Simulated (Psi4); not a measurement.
# UCCSD(T)/6-311++G(3df,3pd) (sweep point 9) run of HS (SMILES [SH])

What is the vertical doublet–quartet gap of HS at UCCSD(T)/6-311++G(3df,3pd) (sweep point 9)? 

Program for the calculation: Psi4 1.11.

**What is known from experiment.**

HS is a diatomic radical with a single S–H σ bond and an unpaired electron in a π orbital that is essentially a sulfur 3p lone-pair orbital. All values here are taken from reference works.

The ground-state bond length is 1.341 Å [9], in line with the usual equilibrium distance. The harmonic frequency of the same state is 2697.0 cm⁻¹ [9]; this is an older value, and later measurements run from about the same figure to some 15 cm⁻¹ above it. The bond dissociation energy D₀ is given as 3.53 eV [8], which is low against the usual value of about 3.6 eV. As a D₀, it is smaller than the well depth of a calculated potential curve by the zero-point energy, about 0.17 eV.

The bond is only weakly polar, with a dipole moment of 0.758 D [7].

Removing an electron from the π shell takes 10.4219 ± 0.0004 eV [4]. Adding one fills that shell and gives closed-shell HS⁻; the electron affinity is listed as 2.319 ± 0.01 eV [5] and as 2.314 eV [6], a difference that lies within the uncertainty of the first.

For the gas-phase enthalpy of formation, the values are 143.0 ± 0.8 kJ/mol at 298 K [3], 138.5 ± 8 kJ/mol at 298 K [2] and 145 ± 20 kJ/mol [1]. They span 6.5 kJ/mol and agree within their uncertainties, the first being much the most tightly bounded.

Sources

[1] a printed reference work, on thermochemical and electrochemical data tables
[2] a printed reference work, on heats of formation of free radicals
[3] a printed reference work, on enthalpies of formation of free radicals
[4] a printed reference work, on ionisation energies of gas-phase atoms and small molecules
[5] a printed reference work, on electron affinities from negative-ion charge transfer reactions
[6] a printed reference work, on electron affinities and ionization of atoms and molecules
[7] a printed reference work, on electric dipole moments of small molecules
[8] a printed reference work, on spectroscopic constants of diatomic molecules
[9] a printed reference work, on ab initio calculations of small molecule properties

This is context; the session makes no direct comparison.

## (1) Starting point

HS has 2 atoms, charge 0, and is taken as a doublet. As SMILES, `[SH]`. The coordinates come from a GFN2-xTB relaxation.

Bond lengths: S1–H2 1.330 Å.

## (2) A single-point energy at UCCSD(T)/6-311++G(3df,3pd) (sweep point 9)

input.dat reads:

```
memory 1.6 GB

molecule {
  0 2
  S      1.07338334    -0.35086545     0.55197010
  H     -1.07338334     0.35086545    -0.55197010
  units au
  symmetry c1
}

set {
  basis           6-311++G(3df,3pd)
  reference       uhf
  puream          true
  scf_type        pk
  num_frozen_docc 5
  maxiter         150
}

energy('ccsd(t)')
print_variables()
```

On the command line:

```console
$ psi4 -i input.dat -o output.dat -n 1
```

output.dat:

```text
[...]
  Running in c1 symmetry.
[...]
  Nuclear repulsion =    6.364600572385179
[...]
  Multiplicity = 2
[...]
  Nalpha       = 9
  Nbeta        = 8
[...]
    Number of basis functions: 65
[...]
   @UHF iter   1:  -398.07991624323347   -4.42501e-01   3.50439e-03 DIIS/ADIIS
[...]
   @UHF iter  13:  -398.10036987235151   -8.52651e-13   3.20311e-09 DIIS
[...]
   @S^2 Observed:                7.638988064E-01
[...]
    Orbital Energies [Eh]
    ---------------------
    Alpha Occupied:
       1A    -91.989359     2A     -8.990590     3A     -6.687171
       4A     -6.668784     5A     -6.667152     6A     -0.990152
       7A     -0.554444     8A     -0.471447     9A     -0.402039
    Alpha Virtual:
      10A      0.044865    11A      0.091147    12A      0.093595
      13A      0.101080    14A      0.141607    15A      0.193614
      16A      0.314866    17A      0.340031    18A      0.349617
      19A      0.352929    20A      0.388214    21A      0.395041
      22A      0.415290    23A      0.441869    24A      0.615295
      25A      0.631034    26A      0.643080    27A      0.820956
[...]
  @UHF Final Energy:  -398.10036987235151
   => Energetics <=
    Nuclear Repulsion Energy =              6.3646005723851786
    One-Electron Energy =                -562.7644047510574410
    Two-Electron Energy =                 158.2994343063208191
    Total Energy =                       -398.1003698723515072
  UHF NO Occupations:
  HONO-2 :    7  A 1.9995650
  HONO-1 :    8  A 1.9938121
[...]
 Multipole Moments:
 ------------------------------------------------------------------------------------
     Multipole            Electronic (a.u.)      Nuclear  (a.u.)        Total (a.u.)
 ------------------------------------------------------------------------------------
 L = 1.  Multiply by 2.5417464519 to convert [e a0] to [Debye]
 Dipole X            :         -0.0000000           -0.0000000           -0.0000000
 Dipole Y            :         -0.0000000            0.0000000           -0.0000000
 Dipole Z            :          0.8792300           -1.2079336           -0.3287036
 Magnitude           :                                                    0.3287036
[...]
      * MP2 total energy                      = -398.250300472641584
[...]
      * CCSD total energy                     = -398.275063888190459
[...]
      * CCSD(T) total energy                     = -398.281308199180330
[...]
```

Wall time 9 s (1 thread of Intel Xeon Platinum 8488C (Sapphire Rapids), shared host); peak memory 0.36 GiB.

## (3) The quartet at the same level

calc.inp reads:

```
memory 1600 MB

molecule {
  0 4
  S      1.07338334    -0.35086545     0.55197010
  H     -1.07338334     0.35086545    -0.55197010
  units au
  symmetry c1
}

set basis 6-311++G(3df,3pd)
set reference uhf
set puream true
set scf_type pk
set num_frozen_docc 5
set maxiter 150

energy_value, wavefunction = energy('ccsd(t)', return_wfn=True)
```

On the command line:

```console
$ psi4 calc.inp calc.out -n 1
```

calc.out:

```text
[...]
  Running in c1 symmetry.
[...]
  Nuclear repulsion =    6.364600572385179
[...]
  Multiplicity = 4
[...]
  Nalpha       = 10
  Nbeta        = 7
[...]
    Number of basis functions: 65
[...]
   @UHF iter   1:  -397.87373584187662   -2.36321e-01   3.52910e-03 ADIIS/DIIS
[...]
   @UHF iter  15:  -397.91591540709646   -4.26326e-12   5.02574e-09 DIIS
[...]
   @S^2 Observed:                3.762284488E+00
[...]
    Orbital Energies [Eh]
    ---------------------
    Alpha Occupied:
       1A    -92.108873     2A     -9.109525     3A     -6.800841
       4A     -6.800841     5A     -6.783868     6A     -1.126912
       7A     -0.651649     8A     -0.574868     9A     -0.574868
      10A     -0.163956
    Alpha Virtual:
      11A      0.065988    12A      0.074571    13A      0.074571
      14A      0.076906    15A      0.140969    16A      0.265184
      17A      0.265184    18A      0.268296    19A      0.268296
      20A      0.337524    21A      0.353700    22A      0.368625
      23A      0.368625    24A      0.588760    25A      0.588760
[...]
  @UHF Final Energy:  -397.91591540709646
   => Energetics <=
    Nuclear Repulsion Energy =              6.3646005723851786
    One-Electron Energy =                -560.9544116203323938
    Two-Electron Energy =                 156.6738956408507875
    Total Energy =                       -397.9159154070964632
  UHF NO Occupations:
  HONO-2 :    8  A 1.0000000
  HONO-1 :    9  A 1.0000000
[...]
 Multipole Moments:
 ------------------------------------------------------------------------------------
     Multipole            Electronic (a.u.)      Nuclear  (a.u.)        Total (a.u.)
 ------------------------------------------------------------------------------------
 L = 1.  Multiply by 2.5417464519 to convert [e a0] to [Debye]
 Dipole X            :          0.0000000           -0.0000000            0.0000000
 Dipole Y            :         -0.0000000            0.0000000           -0.0000000
 Dipole Z            :          1.9877334           -1.2079336            0.7797998
 Magnitude           :                                                    0.7797998
[...]
      * MP2 total energy                      = -398.046947192387279
[...]
      * CCSD total energy                     = -398.071721628823525
[...]
      * CCSD(T) total energy                     = -398.077181722527200
[...]
```

Run time: 9.6 s. Hardware: 1 thread of Intel Xeon Platinum 8488C (Sapphire Rapids), shared host; peak memory 0.38 GiB.

## (4) Results

Level: UCCSD(T)/6-311++G(3df,3pd) (sweep point 9), 5 core orbitals frozen.

| quantity | value |
| --- | --- |
| doublet: total energy | -398.28131 Eh |
| doublet: HOMO energy (Hartree–Fock orbitals) (highest over α and β) | -10.35 eV |
| doublet: LUMO energy (Hartree–Fock orbitals) (lowest over α and β) | -0.07 eV |
| doublet: correlation energy (5 core orbitals frozen) | -180.9 mEh |
| doublet: (T) correction | -6.24 mEh |
| doublet: ⟨S²⟩ of the reference determinant | 0.764 |
| doublet: T1 diagnostic | 0.016 |
| quartet: total energy | -398.07718 Eh |
| quartet: HOMO energy (Hartree–Fock orbitals) (highest over α and β) | -4.46 eV |
| quartet: LUMO energy (Hartree–Fock orbitals) (lowest over α and β) | -1.41 eV |
| quartet: correlation energy (5 core orbitals frozen) | -161.3 mEh |
| quartet: (T) correction | -5.46 mEh |
| quartet: ⟨S²⟩ of the reference determinant | 3.762 |
| quartet: T1 diagnostic | 0.025 |
| vertical energy of the quartet above the doublet | 5.555 eV |

What this shows: At this shape the quartet lies 5.55 eV (536 kJ/mol) above the doublet. The triples (doublet) make up 3.5 % of the correlation energy. The triples (quartet) make up 3.4 % of the correlation energy.
